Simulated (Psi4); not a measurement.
# SiF2 (SMILES F[Si]F): a chain of runs

We compute a geometry optimisation (wB97X-D/3-21G), then the harmonic vibrations, then the vertical excitations (TDA-wB97X-D/3-21G) of SiF2. 

The results are computed with Psi4 1.11.

**What is known from experiment.**

The species is the free difluorosilylene molecule, with a singlet ground state, X ¹A₁. All values are taken from reference works.

Geometry offers the most direct comparison. Microwave spectroscopy gives an equilibrium Si–F distance of 1.590 Å and an equilibrium F–Si–F angle of 100.8° [5], which correspond to the minimum of a calculated potential surface. The effective r₀ angle is 101.0° [4]. The rotational constants A₀ = 1.021, B₀ = 0.294 and C₀ = 0.228 cm⁻¹ [4] belong to the ground vibrational level, so constants computed from a static geometry differ from them by vibrational averaging.

For the gas, the symmetric stretch is given as 853 cm⁻¹ and the bend as 344 cm⁻¹ [3]. A second compilation puts the bend at 345 cm⁻¹, listed with matrix data but possibly from gas-phase work, and the symmetric and antisymmetric stretches of the matrix-isolated molecule at 851.5 and 864.6 cm⁻¹ [2]. These are observed fundamentals. Harmonic frequencies should lie above them, by roughly 10 cm⁻¹ for the stretches and less for the bend. The matrix values also contain a shift due to the host, which a calculation on the free molecule leaves out.

The electric dipole moment of the singlet is 1.23 ± 0.02 D [1].

Two excited states have r₀ structures from electronic spectroscopy. The triplet ³B₁ has a bond length of 1.586 Å and an angle of 113.1°, and the singlet ¹B₁ has 1.601 Å and 115.9° [3]. The origin T₀₀ of the triplet lies 26319.478 cm⁻¹ above the ground state [3]. It connects the lowest vibrational levels of the two states, so its counterpart is the adiabatic energy difference corrected for the change in zero-point energy, not the vertical excitation energy. The singlet A ¹B₁ is excited from the ground state at 225 nm in laser-induced fluorescence on fluorine-containing plasmas [6]. That wavelength marks a vibronic transition and is likewise no measure of the vertical energy.

The enthalpy of formation is much less settled. The values for the gas are −638 ± 6 kJ/mol at 298 K [9], −619 ± 17 kJ/mol from tensimetric work [7], −587.85 kJ/mol [8] and −582 kJ/mol from transpiration measurements [7]. The first two agree within their uncertainties. The last two are older values and carry less weight. With 56 kJ/mol between the extremes, the set can expose a gross error in a computed enthalpy but cannot rank good methods.

The first ionisation energy of 11.29 ± 0.1 eV, from retarding-potential-difference electron impact [10], is an old threshold. Later values are lower, near 10.8 eV, and it is a poor target for calculation.

Sources

[1] a printed reference work, on gas-phase electric dipole moments of inorganic molecules
[2] a printed reference work, on vibrational frequencies of triatomic metal halides
[3] a printed reference work, on spectroscopy of triatomic heavy carbene analogs
[4] a printed reference work, on rotational constants and geometry of small molecules
[5] a printed reference work, on gas-phase molecular structures of inorganic molecules
[6] a printed reference work, on laser-induced fluorescence detection of plasma species
[7] a printed reference work, on structures and heats of formation of silylenes
[8] a printed reference work, on thermochemical and exergy tables of inorganic chemicals
[9] a printed reference work, on enthalpies of formation of free radicals
[10] a printed reference work, on ionization and appearance potentials of silicon compounds

This is context; the session makes no direct comparison.

## Step 1: The system as given

SiF2: 3 atoms, total charge 0, spin state singlet. As SMILES, `F[Si]F`. All atoms were displaced at random from a relaxed shape. The run starts from this shape.

Bond lengths: F1–Si2 1.610 Å, Si2–F3 1.718 Å. Angles: F1–Si2–F3 97.4°.

## Step 2: A geometry optimisation at wB97X-D/3-21G (density fitting) (run 1)

File f2si.xyz:

```xyz
3
F2Si
F      0.132762     1.297632     0.213832
Si    -0.676368     0.032888    -0.366835
F      0.445774    -1.180947     0.100692
```

File run.py:

```python
import psi4

psi4.set_memory('1600 MB')
psi4.set_num_threads(1)
psi4.core.set_output_file('run.log', False)

with open('f2si.xyz') as f:
    atoms = ''.join(f.readlines()[2:])
mol = psi4.geometry('0 1\n' + atoms + 'symmetry c1')

psi4.set_options({
    'basis': '3-21G',
    'geom_maxiter': 60,
})

e_tot = psi4.optimize("WB97X-D", molecule=mol)
print(f'WB97X-D energy: {e_tot:.10f} Eh')
print(mol.to_string(dtype='xyz', units='Angstrom'))
```

Launch:

```sh
python run.py
```

run.log:

```text
gradient() will perform analytic gradient computation.

   => Loading Basis Set <=

    Name: 3-21G
    Role: ORBITAL
    Keyword: BASIS

   => WB97X-D: Empirical Dispersion <=

    Chai and Head-Gordon Dispersion Correction

        s6 =       1.000000

         ---------------------------------------------------------
                                   SCF
                              RKS Reference
                        1 Threads,   1525 MiB Core
         ---------------------------------------------------------

  ==> Geometry <==

    Molecular point group: c1
    Full point group: Cs

    Geometry (in Angstrom), charge = 0, multiplicity = 1:

       Center              X                  Y                   Z               Mass
    ------------   -----------------  -----------------  -----------------  -----------------
         F            0.355057543677     1.256337662756     0.000000000000    18.998403162730
         SI          -0.632778899821    -0.014733565863    -0.000000000000    27.976926534650
         F            0.576768601992    -1.234641108251     0.000000000000    18.998403162730

  Running in c1 symmetry.

  Rotational constants: A =      0.87177  B =      0.28317  C =      0.21374 [cm^-1]
  Rotational constants: A =  26134.87371  B =   8489.08132  C =   6407.73326 [MHz]
  Nuclear repulsion =   97.371497430062959

  Charge       = 0
  Multiplicity = 1
  Electrons    = 32
  Nalpha       = 16
  Nbeta        = 16

  ==> Algorithm <==

  SCF Algorithm Type is DF.
  DIIS enabled.
  MOM disabled.
  Fractional occupation disabled.
  Guess Type is SAD.
  Energy threshold   = 1.00e-08
  Density threshold  = 1.00e-08
  Integral threshold = 1.00e-12

  ==> Primary Basis <==

  Basis Set: 3-21G
    Blend: 3-21G
    Number of shells: 17
    Number of basis functions: 31
    Number of Cartesian functions: 31
    Spherical Harmonics?: false
    Max angular momentum: 1

  ==> DFT Potential <==

   => LibXC <=

    Version 7.1.2

   => Composite Functional: WB97X-D <=

    wB97X-D Hyb-GGA Exchange-Correlation Functional

    Deriv               =              1
    GGA                 =           TRUE
    Meta                =          FALSE

    Exchange Hybrid     =           TRUE
    MP2 Hybrid          =          FALSE

   => Exchange-Correlation Functionals <=

    1.0000   wB97X-D range-separated functional

   => Exact (HF) Exchange <=

    0.7780            HF,LR [omega = 0.2000]
    0.2220               HF

   => LibXC Density Thresholds  <==

    XC_HYB_GGA_XC_WB97X_D:  1.00E-14

   => Molecular Quadrature <=

    Radial Scheme          =       TREUTLER
    Pruning Scheme         =           NONE
    Nuclear Scheme         =       TREUTLER

    Blocking Scheme        =         OCTREE
    BS radius alpha        =              1
    Pruning alpha          =              1
    Radial Points          =             75
    Spherical Points       =            302
    Total Points           =          65057
    Total Blocks           =            550
    Max Points             =            254
    Max Functions          =             30
    Weights Tolerance      =       1.00E-15

   => Loading Basis Set <=

    Name: (3-21G AUX)
    Role: JKFIT
    Keyword: DF_BASIS_SCF

  ==> Integral Setup <==

  DFHelper Memory: AOs need 0.008 GiB; user supplied 1.072 GiB.
  SCF_SUBTYPE=INCORE selected. In-core MEM_DF algorithm will be used.
  Using in-core AOs.

  ==> MemDFJK: Density-Fitted J/K Matrices <==

    J tasked:                   Yes
    K tasked:                   Yes
    wK tasked:                  Yes
    Omega:                2.000E-01
    Memory [MiB]:              1097
    Algorithm:                 Core
    Schwarz Cutoff:           1E-12
    Mask sparsity (%):       2.2893
    Fitting Condition:        1E-10

   => Auxiliary Basis Set <=

  Basis Set: (3-21G AUX)
    Blend: DEF2-UNIVERSAL-JKFIT
    Number of shells: 88
    Number of basis functions: 341
    Number of Cartesian functions: 341
    Spherical Harmonics?: false
    Max angular momentum: 4

  Cached 100.0% of DFT collocation blocks in 0.046 [GiB].

  Minimum eigenvalue in the overlap matrix is 1.2086487050E-01.
  Reciprocal condition number of the overlap matrix is 4.4596680343E-02.
    Using symmetric orthogonalization.

  ==> Pre-Iterations <==

  SCF Guess: Superposition of Atomic Densities via on-the-fly atomic UHF (no occupation information).

   -------------------------
    Irrep   Nso     Nmo
   -------------------------
     A         31      31
   -------------------------
    Total      31      31
   -------------------------

  ==> Iterations <==

                           Total Energy        Delta E     RMS |[F,P]|

   @DF-RKS iter SAD:  -485.75506316392023   -4.85755e+02   0.00000e+00
   @DF-RKS iter   1:  -486.49435949624262   -7.39296e-01   1.54516e-02 DIIS/ADIIS
   @DF-RKS iter   2:  -486.47839318351993    1.59663e-02   1.84193e-02 DIIS/ADIIS
   @DF-RKS iter   3:  -486.56915895308970   -9.07658e-02   7.64394e-04 DIIS/ADIIS
   @DF-RKS iter   4:  -486.56925116069726   -9.22076e-05   6.70279e-04 DIIS/ADIIS
   @DF-RKS iter   5:  -486.56937388348371   -1.22723e-04   9.54089e-05 DIIS
   @DF-RKS iter   6:  -486.56937728002561   -3.39654e-06   7.13376e-06 DIIS
   @DF-RKS iter   7:  -486.56937736560121   -8.55756e-08   2.04261e-06 DIIS
   @DF-RKS iter   8:  -486.56937737331276   -7.71155e-09   4.63227e-07 DIIS
   @DF-RKS iter   9:  -486.56937737353098   -2.18222e-10   5.03049e-08 DIIS
   @DF-RKS iter  10:  -486.56937737353314   -2.16005e-12   6.68781e-09 DIIS
  Energy and wave function converged.

  ==> Post-Iterations <==

[... 29 lines left out ...]
  @DF-RKS Final Energy:  -486.56937737353314
[... 5 lines left out ...]
    Two-Electron Energy =                 317.2653600290926761
[... 2 lines left out ...]
    VV10 Nonlocal Energy =                  0.0000000000000000
[... 16 lines left out ...]
 Dipole Y            :          0.1144722           -0.0207887            0.0936834
[... 113 lines left out ...]
	                                 ==> Convergence Check <==
[... 8 lines left out ...]
	  Convergence Criteria     1.00e-06 *    3.00e-04 *             o    1.20e-03 *             o~
[... 122 lines left out ...]
   @DF-RKS iter   0:  -486.58468822278695   -4.86585e+02   4.15252e-03
[... 2 lines left out ...]
   @DF-RKS iter   3:  -486.57271386793485   -3.54954e-04   9.49320e-05 DIIS
[... 2 lines left out ...]
   @DF-RKS iter   6:  -486.57271806408221   -5.49620e-08   1.01522e-06 DIIS
[... 2 lines left out ...]
   @DF-RKS iter   9:  -486.57271806571543   -5.68434e-13   3.36420e-09 DIIS
[... 13 lines left out ...]
  @DF-RKS Final Energy:  -486.57271806571543
[... 5 lines left out ...]
    Two-Electron Energy =                 318.0261710160383473
[... 2 lines left out ...]
    VV10 Nonlocal Energy =                  0.0000000000000000
[... 16 lines left out ...]
 Dipole Y            :          0.0461947           -0.0571342           -0.0109395
[... 81 lines left out ...]
	                                 ==> Convergence Check <==
[... 8 lines left out ...]
	  Convergence Criteria     1.00e-06 *    3.00e-04 *             o    1.20e-03 *             o
[... 85 lines left out ...]
   @DF-RKS iter   0:  -486.57471396637237   -4.86575e+02   1.25671e-03
[... 2 lines left out ...]
   @DF-RKS iter   3:  -486.57285161226514   -2.74248e-05   2.74102e-05 DIIS
[... 2 lines left out ...]
   @DF-RKS iter   6:  -486.57285201052275   -4.08028e-09   2.95197e-07 DIIS
[... 2 lines left out ...]
  Energy and wave function converged.
[... 16 lines left out ...]
    Nuclear Repulsion Energy =             98.2563199386930251
[... 2 lines left out ...]
    DFT Exchange-Correlation Energy =     -30.0497555032286527
[... 2 lines left out ...]
    Total Energy =                       -486.5728520106447377
[... 16 lines left out ...]
 Dipole Z            :         -0.0000000           -0.0000000           -0.0000000
[... 82 lines left out ...]
	Measures of convergence in internal coordinates in au.
[... 70 lines left out ...]
    Weights Tolerance      =       1.00E-15
[... 22 lines left out ...]
   @DF-RKS iter   1:  -486.57286144716318   -1.01026e-03   2.84973e-05 DIIS
[... 2 lines left out ...]
   @DF-RKS iter   4:  -486.57286195977474   -8.20040e-09   1.21831e-06 DIIS
[... 2 lines left out ...]
   @DF-RKS iter   7:  -486.57286196056066   -3.12639e-12   1.05698e-08 DIIS
[... 8 lines left out ...]
    Final Occupation by Irrep:
[... 10 lines left out ...]
    One-Electron Energy =                -872.7230038876258504
[... 2 lines left out ...]
    Empirical Dispersion Energy =          -0.0001309975355848
[... 16 lines left out ...]
 Dipole X            :          0.3827864           -0.8797272           -0.4969408
[... 42 lines left out ...]
    Weights Tolerance      =       1.00E-15
[... 46 lines left out ...]
	   Step    Total Energy     Delta E     Max Force     RMS Force      Max Disp      RMS Disp
[... 85 lines left out ...]
                           Total Energy        Delta E     RMS |[F,P]|
[... 3 lines left out ...]
   @DF-RKS iter   2:  -486.57286194994572    3.56908e-09   1.09263e-05 DIIS
[... 2 lines left out ...]
   @DF-RKS iter   5:  -486.57286198285942   -1.57456e-11   2.44046e-08 DIIS
[... 2 lines left out ...]
  Energy and wave function converged.
[... 1 line left out ...]
  ==> Post-Iterations <==

   Electrons on quadrature grid:
      Ntotal   =   32.0000447083 ; deviation = 4.471e-05

    Orbital Energies [Eh]
    ---------------------

    Doubly Occupied:

       1A    -65.898304     2A    -24.669478     3A    -24.668825
       4A     -5.446288     5A     -3.791323     6A     -3.788528
       7A     -3.784384     8A     -1.280190     9A     -1.254662
      10A     -0.623676    11A     -0.538292    12A     -0.512829
      13A     -0.507974    14A     -0.471917    15A     -0.464978
      16A     -0.367779

    Virtual:

      17A     -0.010221    18A      0.105340    19A      0.164614
      20A      0.365220    21A      0.393910    22A      0.476062
      23A      0.478477    24A      1.891724    25A      1.905088
      26A      1.971437    27A      2.011123    28A      2.073062
      29A      2.134200    30A      3.217163    31A      3.509216

    Final Occupation by Irrep:
              A
    DOCC [    16 ]
    NA   [    16 ]
    NB   [    16 ]

  @DF-RKS Final Energy:  -486.57286198286005

   => Energetics <=

    Nuclear Repulsion Energy =             98.1742380340954952
    One-Electron Energy =                -872.7213650538415095
    Two-Electron Energy =                 318.0234407358808539
    DFT Exchange-Correlation Energy =     -30.0490446746486306
    Empirical Dispersion Energy =          -0.0001310243462883
    VV10 Nonlocal Energy =                  0.0000000000000000
    Total Energy =                       -486.5728619828600472

Computation Completed

Properties will be evaluated at   0.000000,   0.000000,   0.000000 [a0]

Properties computed using the SCF density matrix

 Multipole Moments:

 ------------------------------------------------------------------------------------
     Multipole            Electronic (a.u.)      Nuclear  (a.u.)        Total (a.u.)
 ------------------------------------------------------------------------------------

 L = 1.  Multiply by 2.5417464519 to convert [e a0] to [Debye]
 Dipole X            :          0.3829119           -0.8796452           -0.4967333
 Dipole Y            :          0.0288747           -0.0664001           -0.0375254
 Dipole Z            :         -0.0000000           -0.0000000           -0.0000000
 Magnitude           :                                                    0.4981487

 ------------------------------------------------------------------------------------

	total time  =          1 seconds =       0.02 minutes

         ------------------------------------------------------------
                                   SCF GRAD
         ------------------------------------------------------------

  ==> Geometry <==

    Molecular point group: c1
    Full point group: Cs

    Geometry (in Angstrom), charge = 0, multiplicity = 1:

       Center              X                  Y                   Z               Mass
    ------------   -----------------  -----------------  -----------------  -----------------
         F            0.365676962606     1.271642306359     0.000000000000    18.998403162730
         SI          -0.623429100875    -0.047059607241    -0.000000000000    27.976926534650
         F            0.552380729156    -1.202342630841     0.000000000000    18.998403162730

  Nuclear repulsion =   98.174238034095495

   => Molecular Quadrature <=

    Radial Scheme          =       TREUTLER
    Pruning Scheme         =           NONE
    Nuclear Scheme         =       TREUTLER

    Blocking Scheme        =         OCTREE
    BS radius alpha        =              1
    Pruning alpha          =              1
    Radial Points          =             75
    Spherical Points       =            302
    Total Points           =          65062
    Total Blocks           =            550
    Max Points             =            253
    Max Functions          =             30
    Weights Tolerance      =       1.00E-15

  -Total Gradient:
     Atom            X                  Y                   Z
    ------   -----------------  -----------------  -----------------
       1       -0.000457273883    -0.000056087905     0.000000000000
       2       -0.000367545529    -0.000042420928     0.000000000000
       3       -0.000473811335    -0.000000201149     0.000000000000

	total time  =          1 seconds =       0.02 minutes

    			-----------------------------------------

    			 OPTKING 3.0: for geometry optimizations

    			        with contributions from

    			-----------------------------------------

	                            ===> Fragment 1 <==

	 Z (Atomic Numbers)          Masses                          Geom
	       9.000000            18.998403          0.69102931  2.40305569  0.00000000
	      14.000000            27.976927         -1.17811026 -0.08892977 -0.00000000
	       9.000000            18.998403          1.04384830 -2.27209828  0.00000000

	 - Coordinate -           - BOHR/RAD -       - ANG/DEG -
	 R(1,2)           =         3.115072           1.648425
	 R(2,3)           =         3.115016           1.648395
	 B(1,2,3)         =         1.703849          97.623374

	        --- Internal Coordinate Step in ANG or DEG, aJ/ANG or AJ/DEG ---
	-------------------------------------------------------------------------------
	           Coordinate      Previous         Force          Change          New
	           ----------      --------        ------          ------        ------
	               R(1,2)       1.64843        0.00027        0.00005       1.64847
	               R(2,3)       1.64840        0.00043        0.00010       1.64849
	             B(1,2,3)      97.62337       -0.00000       -0.00450      97.61888
	-------------------------------------------------------------------------------

	                                 ==> Convergence Check <==

	Measures of convergence in internal coordinates in au.

	Criteria marked as inactive (o), active & met (*), and active & unmet ( ).

	----------------------------------------------------------------------------------------------
	   Step    Total Energy     Delta E     Max Force     RMS Force      Max Disp      RMS Disp
	----------------------------------------------------------------------------------------------
	  Convergence Criteria     1.00e-06 *    3.00e-04 *             o    1.20e-03 *             o
	----------------------------------------------------------------------------------------------
	     5    -486.57286198   -2.23e-08 *    5.22e-05 *    3.70e-05 o    1.87e-04 *    1.27e-04 o  ~
	----------------------------------------------------------------------------------------------

Next Geometry in Ang
	Fragment 1 (Ang)

	    F   0.3657006868   1.2716467566   0.0000000000
	   Si  -0.6234946259  -0.0470458501  -0.0000000000
	    F   0.5524225300  -1.2023608382   0.0000000000

    Final optimized geometry and variables:
    Molecular point group: c1
    Full point group: Cs

    Geometry (in Angstrom), charge = 0, multiplicity = 1:

    F            0.365676962606     1.271642306359     0.000000000000
    SI          -0.623429100875    -0.047059607241    -0.000000000000
    F            0.552380729156    -1.202342630841     0.000000000000

[set-up sections that repeat, and orbital energies of the middle runs, are left out above]
```

The script printed:

```text
Some dependencies such as QCElemental have not yet finished migration to pydantic v2. If issues are encountered please downgrade pydantic or upgrade QCElemental as appropriate
	Energy ratio indicates iffy step.
	Intrafrag trust radius decreased to   0.25.
Optimizer: Optimization complete!
WB97X-D energy: -486.5728619829 Eh
3
0 1 F2Si
F                     0.365676962606     1.271642306359     0.000000000000
Si                   -0.623429100875    -0.047059607241     0.000000000000
F                     0.552380729156    -1.202342630841     0.000000000000
```

Wall time 12 s (1 thread of Intel Xeon Platinum 8375C at 2.90GHz (Ice Lake), shared host); peak memory 0.28 GiB.

Step by step:

| step | energy from the first frame kept (eV) | largest force (eV/Å) |
| --- | --- | --- |
| 0 | 0.0000 | 2.5152 |
| 1 | -0.0909 | 0.5717 |
| 2 | -0.0945 | 0.1083 |
| 3 | -0.0948 | 0.0345 |
| 4 | -0.0948 | 0.0244 |

After the run. Bond lengths: F1–Si2 1.648 Å, Si2–F3 1.648 Å. Angles: F1–Si2–F3 97.6°.

(Part 1 of 2 ends here.)
